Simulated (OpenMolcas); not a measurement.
# CF4 (SMILES FC(F)(F)F): mPW1PW91/3-21G

What is the vertical ionisation energy of CF4 at mPW1PW91/3-21G? 

Program for the calculation: OpenMolcas 26.06.

**Experimental background.**

Reference works give the enthalpy of formation of the gas from the elements as −933.03 kJ/mol under standard conditions [1] and as −933.2 kJ/mol [2]; a compiled value for 0 K is −927.9 kJ/mol [3]. The last is the closest to a calculated reaction energy, but it still contains zero-point motion. That of the molecule amounts to roughly 45 kJ/mol and is offset only in part by that of the elements.

The mean static polarisability, from the dielectric constant, is compiled as 4.270 × 10⁻⁴⁰ C² m² J⁻¹ [5]. A compiled polarisability volume of 38.38 × 10⁻²⁵ cm³ [6] is the same quantity in other units, and the two agree. A dielectric measurement also takes in the vibrational polarisation, which is large for the strongly polar C–F bonds, so a purely electronic polarisability at fixed nuclei lies lower.

The compiled proton affinity is 529.3 kJ/mol [4]. X-ray photoelectron spectroscopy of the free molecule gave a C 1s binding energy of 301.8 ± 0.2 eV, a compiled value from work of 1970 [7].

Two values are less secure. The compiled F 1s binding energy, 695.0 ± 0.2 eV by the same technique [7], is an old one and lies somewhat below later determinations. The first ionisation energy is compiled as 16.0 eV [8], but CF₄⁺ dissociates promptly to CF₃⁺ and F, so this figure is unsuitable for comparison with an adiabatic energy.

Sources

[1] a printed reference work, on standard thermodynamic data of inorganic and organic substances
[2] a printed reference work, on thermochemical and physical properties of inorganic compounds
[3] a printed reference work, on standard thermodynamic properties of substances
[4] a printed reference work, on gas-phase proton affinities of small molecules
[5] a printed reference work, on molecular polarisabilities and hyperpolarisabilities of small molecules
[6] a printed reference work, on physical properties of adsorbate gases and vapors
[7] a printed reference work, on core-level binding energies of small gas molecules
[8] a printed reference work, on ionization and energy loss in detector gases

This is context; the session makes no direct comparison.

**1. The structure to begin with**

CF4 has 5 atoms, charge 0, and is taken as a singlet. SMILES: `FC(F)(F)F`. The coordinates come from a PBE0-D4/def2-TZVP relaxation.

Bond lengths: F1–C2 1.318 Å, C2–F3 1.318 Å, C2–F4 1.318 Å, C2–F5 1.318 Å. Angles: F1–C2–F3 109.5°, F1–C2–F4 109.5°, F1–C2–F5 109.5°, F3–C2–F4 109.5°, F3–C2–F5 109.5°, F4–C2–F5 109.5°.

**2. A single-point energy at mPW1PW91/3-21G**

The input, input.xyz:

```xyz
5

F     -0.850100     0.025300     0.989500
C      0.010000    -0.014700    -0.008300
F      1.157500    -0.501300     0.420100
F     -0.464000    -0.786000    -0.966200
F      0.196600     1.203000    -0.476700
```

The input, job.input:

```
* CF4 Kohn-Sham DFT

&GATEWAY
  BasLib=$CurrDir
  Coord=input.xyz
  Basis=3-21G
  Group=NoSym

&SEWARD

&SCF
  KSDFT=HYB_GGA_XC_MPW1PW
  PrOrbitals=0
```

The basis set 3-21G is read from a file made from the Basis Set Exchange's data (not shown).

Command:

```
$ export MOLCAS_MEM=1860
$ pymolcas job.input > job.log
```

Output:

```text
--- Start Module: gateway ---
[...]
--- Stop Module: gateway /rc=_RC_ALL_IS_WELL_ ---
--- Start Module: seward ---
[...]
      Basis functions           45
--- Stop Module: seward /rc=_RC_ALL_IS_WELL_ ---
--- Start Module: scf ---
[...]
       Convergence after   9 Iterations
[...]
::    Total KS-DFT energy                            -435.0080010287
[...]
      Total spin, S                                     0.0000000000
[...]
      Total electronic charge=   42.000000
      Total            charge=   -0.000000
[...]
      Dipole Moment (debye):
      Origin of the operator (angstrom)=    0.0100   -0.0147   -0.0083
                   X= -1.6718E-05               Y=  4.1680E-04               Z=  2.6700E-04           Total=  4.9527E-04
      Quadrupole Moment (debye*angstrom):
[...]
--- Stop Module: scf /rc=_RC_ALL_IS_WELL_ ---
[...]
```

Run time: 2.5 s. Hardware: 1 thread of Arm Neoverse V2, shared host; peak memory 0.38 GiB.

**3. The doublet cation, same level**

input.xyz is that of step 2.

The input, job.input:

```
&GATEWAY
 BasLib=$CurrDir
 Coord=input.xyz
 Basis=3-21G
 Group=NoSym

&SEWARD

&SCF
 UHF
 Charge=1
 Spin=2
 KSDFT=HYB_GGA_XC_MPW1PW
 PrOrbitals=0
```

The basis set 3-21G is read from a file made from the Basis Set Exchange's data (not shown).

Command:

```
$ export MOLCAS_MEM=1860
$ pymolcas job.input > job.log
```

Output:

```text
--- Start Module: gateway ---
[...]
--- Stop Module: gateway /rc=_RC_ALL_IS_WELL_ ---
--- Start Module: seward ---
[...]
      Basis functions           45
--- Stop Module: seward /rc=_RC_ALL_IS_WELL_ ---
--- Start Module: scf ---
[...]
       Convergence after  41 Iterations
[...]
::    Total KS-DFT energy                            -434.4449458440
[...]
      Total spin, S                                     0.5018922674
[...]
      Total electronic charge=   41.000000
      Total            charge=    1.000000
[...]
      Dipole Moment (debye):
      Origin of the operator (angstrom)=    0.0100   -0.0147   -0.0083
                   X=  3.6889E-04               Y= -6.6742E-04               Z= -3.1287E-04           Total=  8.2427E-04
      Center of Charge (angstrom)
[...]
--- Stop Module: scf /rc=_RC_ALL_IS_WELL_ ---
[...]
```

It took 8.7 s on 1 thread of Arm Neoverse V2, shared host; peak memory 0.38 GiB.

**4. Outcome**

Level: mPW1PW91/3-21G.

```
                                          quantity          value
                         singlet CF4: total energy  -435.00800 Eh
                        singlet CF4: dipole moment         0.00 D
                          singlet CF4: HOMO energy      -11.99 eV
                          singlet CF4: LUMO energy        5.65 eV
                        singlet CF4: HOMO–LUMO gap       17.63 eV
                      doublet cation: total energy  -434.44495 Eh
doublet cation: HOMO energy (highest over α and β)      -20.93 eV
 doublet cation: LUMO energy (lowest over α and β)      -18.65 eV
                              doublet cation: ⟨S²⟩          0.754
vertical ionisation energy (to the doublet cation)      15.322 eV
```

In words: The vertical ionisation energy comes to 15.32 eV (1478 kJ/mol). −ε(HOMO) before ionisation, 11.99 eV, is 3.34 eV below this ionisation energy. Mulliken charges (singlet CF4) run from -0.29 on F4 to +1.16 on C2. Mulliken charges (doublet cation) run from -0.06 on F1 to +1.25 on C2; they depend strongly on the basis.
